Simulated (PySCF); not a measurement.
# GeF2 (SMILES [F][Ge][F]) at r2SCAN/cc-pVDZ

Aim: the vertical ionisation energy of GeF2 at r2SCAN/cc-pVDZ, from 2 runs. Input form: a Python script.

The calculation is run with PySCF 2.14.0.

**Experimental background.**

Gas-phase and matrix data for the germanium difluoride molecule, GeF₂

All values here are compiled in reference works and describe the single GeF₂ molecule, not the solid difluoride. The structure is the best established part. Microwave spectroscopy of the gas gives an equilibrium Ge–F bond length of 1.7321 Å [3] and an equilibrium F–Ge–F angle of 97.17° [3] or 97.15° [4]. Being equilibrium parameters, they can be set directly beside a computed energy minimum. The electric dipole moment of the gas-phase molecule is 2.61 D [2].

The electronic origin T₀₀ of the lowest-lying ³B₁ state, measured from the ¹A₁ ground state by electronic spectroscopy of the gas, is 30582.7 cm⁻¹ [5]. It connects the vibrational ground levels of the two states and is neither a vertical excitation energy nor a difference between potential minima.

For the molecule held in a matrix, two sets of stretching wavenumbers are compiled. One places the symmetric stretch ν₁ at 692 cm⁻¹ and the antisymmetric stretch ν₃ at 663 cm⁻¹ [6]; the other has 685 and 655 cm⁻¹ [7]. The sets differ by 7 to 8 cm⁻¹, but in both the symmetric stretch is the higher of the two. The bend ν₂ is given as 263 cm⁻¹ [7], a value that may come from gas-phase work rather than from a matrix. Anharmonicity lowers the observed stretching fundamentals by roughly 1% relative to computed harmonic wavenumbers.

The enthalpy of formation of the gas from the elements at 298 K is −574 ± 20 kJ/mol [1]. An uncertainty of that size, about 0.2 eV per molecule, allows only a coarse check on computed energies.

Sources

[1] a printed reference work, on enthalpies of formation of free radicals
[2] a printed reference work, on electric dipole moments of small molecules
[3] a printed reference work, on gas-phase molecular structures, bond lengths and angles
[4] a printed reference work, on gas-phase structures of small inorganic molecules
[5] a printed reference work, on spectroscopy of triatomic heavy carbene analogs
[6] a printed reference work, on vibrational frequencies of triatomic metal halide molecules
[7] a printed reference work, on vibrational frequencies of triatomic metal halides

The runs below aren't set against these values.

## 1. The molecule

GeF2: 3 atoms, total charge 0, spin state singlet. SMILES: `[F][Ge][F]`. The shape is that of a PBE0-D4/def2-TZVP optimisation.

Bond lengths: F1–Ge2 1.745 Å, Ge2–F3 1.745 Å. Angles: F1–Ge2–F3 97.2°.

## 2. A single-point energy at r2SCAN/cc-pVDZ

The input, job.py:

```python
from pyscf import gto, dft

system = gto.M(
    atom=[
    ('F', (-0.675900, -1.101800, -0.497500)),
    ('Ge', (0.637500, -0.295200, 0.320200)),
    ('F', (0.027600, 1.332100, 0.164100)),
],
    basis='cc-pvdz',
    spin=0,
    max_memory=1860,
    verbose=3,
    charge=0,
)

mf = dft.RKS(system, xc='r2scan')
mf.conv_tol = 1e-10
mf.grids.level = 7
mf.kernel()
if not mf.converged:
    mf = mf.newton().run(mf.mo_coeff, mf.mo_occ)

e_final = mf.e_tot
print('Final energy', e_final)
```

On the command line:

```console
OMP_NUM_THREADS=1 python job.py
```

What it wrote:

```text
converged SCF energy = -2276.64196413001
Final energy -2276.6419641300095
```

Wall time 19 s (1 thread of Arm Neoverse V1, shared host); peak memory 0.32 GiB.

## 3. The doublet cation at the same level

The input, job.py:

```python
from pyscf import gto, dft

mol = gto.M(
    atom='''
F     -1.277266    -2.082100    -0.940139
Ge     1.204700    -0.557847     0.605090
F      0.052156     2.517304     0.310104
''',
    basis='cc-pvdz',
    max_memory=1860,
    spin=1,
    verbose=4,
    charge=1,
    unit='bohr',
)

myscf = dft.UKS(mol, xc='r2scan')
myscf.grids.level = 7
myscf.conv_tol = 1e-10
myscf.kernel()
if not myscf.converged:
    myscf = myscf.newton().run(myscf.mo_coeff, myscf.mo_occ)

energy = myscf.e_tot
print(f'total energy: {energy:.8f} hartree')
```

On the command line:

```console
OMP_NUM_THREADS=1 python job.py
```

What it wrote:

```text
PySCF version 2.14.0

[INPUT] num. atoms = 3
[INPUT] num. electrons = 49
[INPUT] charge = 1
[INPUT] spin (= nelec alpha-beta = 2S) = 1
[INPUT] symmetry False subgroup None
[INPUT] Mole.unit = bohr
[INPUT] Symbol           X                Y                Z      unit          X                Y                Z       unit  Magmom
[INPUT]  1 F     -0.675900059483  -1.101799870857  -0.497500133897 AA   -1.277266000000  -2.082100000000  -0.940139000000 Bohr   0.0
[INPUT]  2 Ge     0.637499785995  -0.295199919580   0.320199838556 AA    1.204700000000  -0.557847000000   0.605090000000 Bohr   0.0
[INPUT]  3 F      0.027599766613   1.332099909758   0.164099969815 AA    0.052156000000   2.517304000000   0.310104000000 Bohr   0.0

nuclear repulsion = 191.062734910281
number of shells = 16
number of NR pGTOs = 129
number of NR cGTOs = 55
basis = cc-pvdz
ecp = {}

[... 37 lines left out ...]
WARN: HOMO -0.30372167949582 >= LUMO -0.303721679495815
[... 50 lines left out ...]
converged SCF energy = -2276.22277277292  <S^2> = 0.75606969  2S+1 = 2.0060605
total energy: -2276.22277277 hartree
```

Wall time 41 s (1 thread of Arm Neoverse V1, shared host); peak memory 0.38 GiB.

## 4. Outcome

Level: r2SCAN/cc-pVDZ.

| quantity | value |
| --- | --- |
| singlet GeF2: total energy | -2276.64196 Eh |
| singlet GeF2: dipole moment | 2.19 D |
| singlet GeF2: HOMO energy | -7.77 eV |
| singlet GeF2: LUMO energy | -3.14 eV |
| singlet GeF2: HOMO–LUMO gap | 4.63 eV |
| doublet cation: total energy | -2276.22277 Eh |
| doublet cation: HOMO energy (highest over α and β) | -16.93 eV |
| doublet cation: LUMO energy (lowest over α and β) | -14.90 eV |
| doublet cation: ⟨S²⟩ | 0.756 |
| vertical ionisation energy (to the doublet cation) | 11.407 eV |

In words: Removing an electron at fixed nuclei costs 11.41 eV (1101 kJ/mol). The negative HOMO energy of the first species, 7.77 eV, lies 3.64 eV below that difference.
